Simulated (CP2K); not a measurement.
# NClO (nitrosyl chloride), step by step

Wanted: energy and forces (HF/TZVP-MOLOPT-PBE0-GTH), then energy and gradient (HF/TZVP-MOLOPT-PBE0-GTH), then energy and gradient (HF/TZVP-MOLOPT-PBE0-GTH), then energy and gradient (HF/TZVP-MOLOPT-PBE0-GTH) of NClO (nitrosyl chloride). The setting varied is the admm basis. 

The results are computed with CP2K 2026.2.

**What is known from experiment.**

Nitrosyl chloride is a bent triatomic molecule in which nitrogen is the central atom, bonded to oxygen and to chlorine. The properties below refer to the gas and are compiled values from reference works.

The Cl–N–O angle is 113.3° in the r0 structure, which is an effective geometry for the ground vibrational level [6]. The rotational constants of that level are A0 = 2.849 cm⁻¹, B0 = 0.191 cm⁻¹ and C0 = 0.179 cm⁻¹ [6]. Since B0 and C0 differ by only 0.012 cm⁻¹ while A0 is some fifteen times larger, the molecule is a near-prolate asymmetric top. Its total dipole moment is 1.9 D [5], and its first ionisation energy is 10.87 ± 0.01 eV [4].

The enthalpy of formation of the gas from the elements is 51.71 kJ/mol at 298.15 K [1]; a second work lists the standard value as 51.7 kJ/mol [3]. For the ideal gas at 0 K it is 12.83 ± 0.2 kcal/mol [2], or about 54 kJ/mol. The difference of about 2 kJ/mol between the two temperatures is in line with the heat contents involved, as the elements together take up slightly more heat on warming than the compound does. Zero-point motion makes the 0 K enthalpy higher, by roughly 0.7 kcal/mol, than the static energy difference between the molecule and its elements.

Sources

[1] a printed reference work, on standard thermodynamic data of inorganic substances
[2] a printed reference work, on enthalpies of formation of small gas molecules
[3] a printed reference work, on standard thermodynamic properties of inorganic substances
[4] a printed reference work, on gas-phase ionization energies and ion thermochemistry of chlorine compounds
[5] a printed reference work, on dielectric and surface properties of inorganic substances
[6] a printed reference work, on rotational constants and geometry of small molecules

The runs below aren't set against these values.

## Step 1: Starting point

NClO: 3 atoms, total charge 0, spin state singlet. As SMILES, `O=NCl`. The coordinates come from a PBE0-D4/def2-TZVP relaxation.

Bond lengths: O1–N2 1.127 Å, N2–Cl3 1.944 Å. Angles: O1–N2–Cl3 113.9°.

## Step 2: Energy and gradient at HF/TZVP-MOLOPT-PBE0-GTH (core potential, admm exchange PBEX, admm type ADMM2) (run 1)

gas.inp reads:

```
&global
    project gas
    run_type ENERGY_FORCE
    print_level MEDIUM
&end

&force_eval
    method QS
    &dft
        basis_set_file_name BASIS_MOLOPT_UZH
        basis_set_file_name BASIS_ADMM_UZH
        potential_file_name POTENTIAL_UZH
        charge 0
        multiplicity 1
        # Quickstep
        &qs
            method GPW
            eps_default 1.0E-10
        &end
        # plane-wave cutoff in Ry
        &mgrid
            cutoff 400
            rel_cutoff 50
            ngrids 4
        &end
        &poisson
            periodic NONE
            poisson_solver WAVELET
        &end
        &scf
            scf_guess ATOMIC
            eps_scf 1.0E-06
            max_scf 100
            added_mos 3
            &diagonalization
                algorithm STANDARD
            &end
            &mixing
                method DIRECT_P_MIXING
                alpha 0.4
            &end
        &end
        # functional
        &xc
            &xc_functional NONE
            &end
            &hf
                fraction 1
                &screening
                    eps_schwarz 1.0E-09
                    screen_on_initial_p F
                &end
                &interaction_potential
                    potential_type COULOMB
                &end
                &memory
                    max_memory 1750
                &end
            &end
        &end
        &auxiliary_density_matrix_method
            admm_type ADMM2
            exch_correction_func PBEX
        &end
        # extra output
        &print
            &moments
                periodic F
                reference COM
                max_moment 1
            &end
            &mo ON
                energies T
                occupation_numbers T
                ndigits 6
                &each
                    qs_scf 0
                &end
                add_last NUMERIC
            &end
            &hirshfeld OFF
            &end
        &end
    &end
    &subsys
        &cell
            abc [angstrom] 9.1 9.1 9.1
            periodic NONE
        &end
        &coord
            O      5.576105     4.042495     5.045960
            N      4.628075     3.781275     4.496240
            Cl     3.523895     5.318725     4.054040
        &end
        &kind O
            basis_set ORB TZVP-MOLOPT-PBE0-GTH-q6
            basis_set AUX_FIT admm-dz-q6
            potential GTH-PBE0-q6
        &end
        &kind N
            basis_set ORB TZVP-MOLOPT-PBE0-GTH-q5
            basis_set AUX_FIT admm-dz-q5
            potential GTH-PBE0-q5
        &end
        &kind Cl
            basis_set ORB TZVP-MOLOPT-PBE0-GTH-q7
            basis_set AUX_FIT admm-dz-q7
            potential GTH-PBE0-q7
        &end
    &end
    # extra output
    &print
        &forces ON
        &end
    &end
&end
```

Run with:

```bash
$ OMP_NUM_THREADS=2 cp2k.psmp -i gas.inp > gas.out 2>&1
```

The program printed:

```text
CP2K| version string:                                       CP2K version 2026.2
[...]
 GLOBAL| Method name                                                        CP2K
[...]
 GLOBAL| Run type                                                   ENERGY_FORCE
[...]
 DFT| Spin restricted Kohn-Sham (RKS) calculation                            RKS
 DFT| Multiplicity                                                             1
[...]
 DFT| Charge                                                                   0
[...]
 QS| Method:                                                                 GPW
[...]
 QS| Density cutoff [a.u.]:                                                200.0
[...]
 QS| Relative density cutoff [a.u.]:                                        25.0
[...]
                             - Atoms:                                          3
[...]
                             - Spherical basis functions:                     51
[...]
 Number of electrons:                                                         18
[...]
     1 P_Mix/Diag. 0.40E+00    2.0     1.73839591       -37.8775712516 -3.79E+01
[...]
    27 DIIS/Diag.  0.47E-06    1.2     0.00000068       -39.9891008250 -2.76E-12
  *** SCF run converged in    27 steps ***
[...]
  Overlap energy of the core charge distribution:               0.00000021511600
  Self energy of the core charge distribution:                -99.46097819919710
  Core Hamiltonian energy:                                     25.81062587634263
  Hartree energy:                                              41.45707894021005
  Exchange-correlation energy:                                 -0.38827492436557
  Hartree-Fock Exchange energy:                                -7.40755273308960
  Total energy:                                               -39.98910082498360
[...]
  Dipole moment [Debye]
    X=  0.1349588E+01 Y= -0.1495082E+01 Z=  0.5817946E+00  Total=      2.0964595
 ENERGY| Total FORCE_EVAL ( QS ) energy [hartree]            -39.989100824984114
 FORCES| Atomic forces [hartree/bohr]
 FORCES|   Atom     x               y               z               |f|
 FORCES|      1  3.33613138E-02  8.84557947E-03  1.97429417E-02   3.97618571E-02
 FORCES|      2 -3.02944823E-02 -1.73561208E-02 -1.86789681E-02   3.95966468E-02
 FORCES|      3 -2.92142610E-03  6.08143402E-03 -9.53668171E-04   6.81381341E-03
 FORCES| Sum     1.45405345E-04 -2.42910734E-03  1.10305445E-04
 FORCES| Total atomic force                                       2.43595412E-03
[...]
```

Wall time 37 s (2 threads of Arm Neoverse V1, shared host); peak memory 1 GiB.

## Step 3: Energy and gradient at HF/TZVP-MOLOPT-PBE0-GTH (core potential, admm exchange PBEX, admm type ADMM2) (run 2)

molecule.inp reads:

```
&GLOBAL
 PROJECT_NAME molecule
 RUN_TYPE ENERGY_FORCE
 PRINT_LEVEL MEDIUM
&END

&FORCE_EVAL
 METHOD Quickstep
 &DFT
  BASIS_SET_FILE_NAME BASIS_MOLOPT_UZH
  BASIS_SET_FILE_NAME BASIS_ADMM_UZH
  POTENTIAL_FILE_NAME POTENTIAL_UZH
  &QS
   METHOD GPW
   EPS_DEFAULT 1.0E-10
  &END
  &MGRID
   CUTOFF 400
   REL_CUTOFF 50
   NGRIDS 4
  &END
  &POISSON
   PERIODIC NONE
   POISSON_SOLVER WAVELET
  &END
  &SCF
   SCF_GUESS ATOMIC
   EPS_SCF 1.0E-06
   MAX_SCF 100
   ADDED_MOS 3
   &DIAGONALIZATION
    ALGORITHM STANDARD
   &END
   &MIXING
    METHOD DIRECT_P_MIXING
    ALPHA 0.4
   &END
  &END
  &XC
   &XC_FUNCTIONAL NONE
   &END
   &HF
    FRACTION 1
    &SCREENING
     EPS_SCHWARZ 1.0E-09
    &END
    &MEMORY
     MAX_MEMORY 1750
    &END
   &END
  &END
  &AUXILIARY_DENSITY_MATRIX_METHOD
   ADMM_TYPE ADMM2
   EXCH_CORRECTION_FUNC PBEX
  &END
  &PRINT
   &MOMENTS
    PERIODIC F
    REFERENCE COM
    MAX_MOMENT 1
   &END
   &MO ON
    ENERGIES T
    OCCUPATION_NUMBERS T
    NDIGITS 6
    &EACH
     QS_SCF 0
    &END
    ADD_LAST NUMERIC
   &END
   &HIRSHFELD OFF
   &END
  &END
 &END
 &SUBSYS
  &CELL
   ABC 9.1 9.1 9.1
   PERIODIC NONE
  &END
  &COORD
   O      5.576105     4.042495     5.045960
   N      4.628075     3.781275     4.496240
   Cl     3.523895     5.318725     4.054040
  &END
  &KIND O
   BASIS_SET ORB TZVP-MOLOPT-PBE0-GTH-q6
   BASIS_SET AUX_FIT admm-dzp-q6
   POTENTIAL GTH-PBE0-q6
  &END
  &KIND N
   BASIS_SET ORB TZVP-MOLOPT-PBE0-GTH-q5
   BASIS_SET AUX_FIT admm-dzp-q5
   POTENTIAL GTH-PBE0-q5
  &END
  &KIND Cl
   BASIS_SET ORB TZVP-MOLOPT-PBE0-GTH-q7
   BASIS_SET AUX_FIT admm-dzp-q7
   POTENTIAL GTH-PBE0-q7
  &END
 &END
 &PRINT
  &FORCES ON
  &END
 &END
&END
```

Run with:

```bash
$ OMP_NUM_THREADS=2 cp2k.psmp molecule.inp > molecule.out
```

The program printed:

```text
CP2K| version string:                                       CP2K version 2026.2
[...]
 GLOBAL| Method name                                                        CP2K
[...]
 GLOBAL| Run type                                                   ENERGY_FORCE
[...]
 DFT| Spin restricted Kohn-Sham (RKS) calculation                            RKS
 DFT| Multiplicity                                                             1
[...]
 DFT| Charge                                                                   0
[...]
 QS| Method:                                                                 GPW
[...]
 QS| Density cutoff [a.u.]:                                                200.0
[...]
 QS| Relative density cutoff [a.u.]:                                        25.0
[...]
                             - Atoms:                                          3
[...]
                             - Spherical basis functions:                     51
[...]
 Number of electrons:                                                         18
[...]
     1 P_Mix/Diag. 0.40E+00    2.2     1.75217904       -37.8769753318 -3.79E+01
[...]
    26 DIIS/Diag.  0.16E-06    1.2     0.00000049       -40.0188028726 -1.15E-12
  *** SCF run converged in    26 steps ***
[...]
  Overlap energy of the core charge distribution:               0.00000021511600
  Self energy of the core charge distribution:                -99.46097819919710
  Core Hamiltonian energy:                                     25.81273867264810
  Hartree energy:                                              41.46265164660390
  Exchange-correlation energy:                                 -0.35893596115994
  Hartree-Fock Exchange energy:                                -7.47427924659891
  Total energy:                                               -40.01880287258798
[...]
  Dipole moment [Debye]
    X=  0.1450286E+01 Y= -0.1493465E+01 Z=  0.6373725E+00  Total=      2.1771562
 ENERGY| Total FORCE_EVAL ( QS ) energy [hartree]            -40.018802872588111
 FORCES| Atomic forces [hartree/bohr]
 FORCES|   Atom     x               y               z               |f|
 FORCES|      1  1.32602212E-02  4.55888808E-03  8.21720220E-03   1.62523641E-02
 FORCES|      2 -1.34459112E-02 -9.55944290E-03 -8.57002537E-03   1.85908798E-02
 FORCES|      3  3.39723017E-04  2.59199947E-03  4.65401772E-04   2.65527245E-03
 FORCES| Sum     1.54033009E-04 -2.40855535E-03  1.12578600E-04
 FORCES| Total atomic force                                       2.41609995E-03
[...]
```

It took 36 s on 2 threads of Arm Neoverse V1, shared host; peak memory 1 GiB.

## Step 4: Energy and gradient at HF/TZVP-MOLOPT-PBE0-GTH (core potential, admm exchange PBEX, admm type ADMM2) (run 3)

job.inp reads:

```
&GLOBAL
    PROJECT_NAME job
    RUN_TYPE ENERGY_FORCE
    PRINT_LEVEL MEDIUM
&END GLOBAL

&FORCE_EVAL
    METHOD QUICKSTEP
    &DFT
        BASIS_SET_FILE_NAME BASIS_MOLOPT_UZH
        BASIS_SET_FILE_NAME BASIS_ADMM_UZH
        POTENTIAL_FILE_NAME POTENTIAL_UZH
        CHARGE 0
        MULTIPLICITY 1
        &QS
            METHOD GPW
            EPS_DEFAULT 1.0E-10
        &END QS
        &MGRID
            CUTOFF 400
            REL_CUTOFF 50
            NGRIDS 4
        &END MGRID
        # no periodic images
        &POISSON
            PERIODIC NONE
            POISSON_SOLVER WAVELET
        &END POISSON
        # self-consistent field
        &SCF
            SCF_GUESS ATOMIC
            EPS_SCF 1.0E-06
            MAX_SCF 100
            ADDED_MOS 3
            &DIAGONALIZATION
                ALGORITHM STANDARD
            &END DIAGONALIZATION
            &MIXING
                METHOD DIRECT_P_MIXING
                ALPHA 0.4
            &END MIXING
        &END SCF
        # functional
        &XC
            &XC_FUNCTIONAL NONE
            &END XC_FUNCTIONAL
            # exact exchange
            &HF
                FRACTION 1
                &SCREENING
                    EPS_SCHWARZ 1.0E-09
                    SCREEN_ON_INITIAL_P F
                &END SCREENING
                &INTERACTION_POTENTIAL
                    POTENTIAL_TYPE COULOMB
                &END INTERACTION_POTENTIAL
                &MEMORY
                    MAX_MEMORY 1750
                &END MEMORY
            &END HF
        &END XC
        &AUXILIARY_DENSITY_MATRIX_METHOD
            ADMM_TYPE ADMM2
            EXCH_CORRECTION_FUNC PBEX
        &END AUXILIARY_DENSITY_MATRIX_METHOD
        # extra output
        &PRINT
            &MOMENTS
                PERIODIC F
                REFERENCE COM
                MAX_MOMENT 1
            &END MOMENTS
            &MO ON
                ENERGIES T
                OCCUPATION_NUMBERS T
                NDIGITS 6
                &EACH
                    QS_SCF 0
                &END EACH
                ADD_LAST NUMERIC
            &END MO
            &HIRSHFELD OFF
            &END HIRSHFELD
        &END PRINT
    &END DFT
    # structure
    &SUBSYS
        # box in angstrom
        &CELL
            ABC [angstrom] 9.1 9.1 9.1
            PERIODIC NONE
        &END CELL
        &COORD
            O      5.576105     4.042495     5.045960
            N      4.628075     3.781275     4.496240
            Cl     3.523895     5.318725     4.054040
        &END COORD
        &KIND O
            BASIS_SET ORB TZVP-MOLOPT-PBE0-GTH-q6
            BASIS_SET AUX_FIT admm-tzp-q6
            POTENTIAL GTH-PBE0-q6
        &END KIND
        &KIND N
            BASIS_SET ORB TZVP-MOLOPT-PBE0-GTH-q5
            BASIS_SET AUX_FIT admm-tzp-q5
            POTENTIAL GTH-PBE0-q5
        &END KIND
        &KIND Cl
            BASIS_SET ORB TZVP-MOLOPT-PBE0-GTH-q7
            BASIS_SET AUX_FIT admm-tzp-q7
            POTENTIAL GTH-PBE0-q7
        &END KIND
    &END SUBSYS
    # extra output
    &PRINT
        &FORCES ON
        &END FORCES
    &END PRINT
&END FORCE_EVAL
```

Run with:

```bash
$ OMP_NUM_THREADS=2 cp2k.psmp -i job.inp -o job.out
```

The program printed:

```text
CP2K| version string:                                       CP2K version 2026.2
[...]
 GLOBAL| Method name                                                        CP2K
[...]
 GLOBAL| Run type                                                   ENERGY_FORCE
[...]
 DFT| Spin restricted Kohn-Sham (RKS) calculation                            RKS
 DFT| Multiplicity                                                             1
[...]
 DFT| Charge                                                                   0
[...]
 QS| Method:                                                                 GPW
[...]
 QS| Density cutoff [a.u.]:                                                200.0
[...]
 QS| Relative density cutoff [a.u.]:                                        25.0
[...]
                             - Atoms:                                          3
[...]
                             - Spherical basis functions:                     51
[...]
 Number of electrons:                                                         18
[...]
     1 P_Mix/Diag. 0.40E+00    2.6     1.58291108       -37.9084094613 -3.79E+01
[...]
    22 DIIS/Diag.  0.47E-06    1.3     0.00000100       -40.0511017462 -2.71E-12
  *** SCF run converged in    22 steps ***
[...]
  Overlap energy of the core charge distribution:               0.00000021511600
  Self energy of the core charge distribution:                -99.46097819919710
  Core Hamiltonian energy:                                     25.91925897245442
  Hartree energy:                                              41.40474271497913
  Exchange-correlation energy:                                 -0.13017859469466
  Hartree-Fock Exchange energy:                                -7.78394685487119
  Total energy:                                               -40.05110174621341
[...]
  Dipole moment [Debye]
    X=  0.1458945E+01 Y= -0.1505541E+01 Z=  0.6408395E+00  Total=      2.1922245
 ENERGY| Total FORCE_EVAL ( QS ) energy [hartree]            -40.051101746214499
 FORCES| Atomic forces [hartree/bohr]
 FORCES|   Atom     x               y               z               |f|
 FORCES|      1 -2.55170833E-02 -5.82538364E-03 -1.42117977E-02   2.97830795E-02
 FORCES|      2  2.09290663E-02  6.29002321E-03  1.20540255E-02   2.49577591E-02
 FORCES|      3  4.75918322E-03 -3.10547541E-03  2.28450648E-03   6.12476713E-03
 FORCES| Sum     1.71166259E-04 -2.64083584E-03  1.26734269E-04
 FORCES| Total atomic force                                       2.64941001E-03
[...]
```

It took 33 s on 2 threads of Arm Neoverse V1, shared host; peak memory 1 GiB.

[end of part 1 of 2]
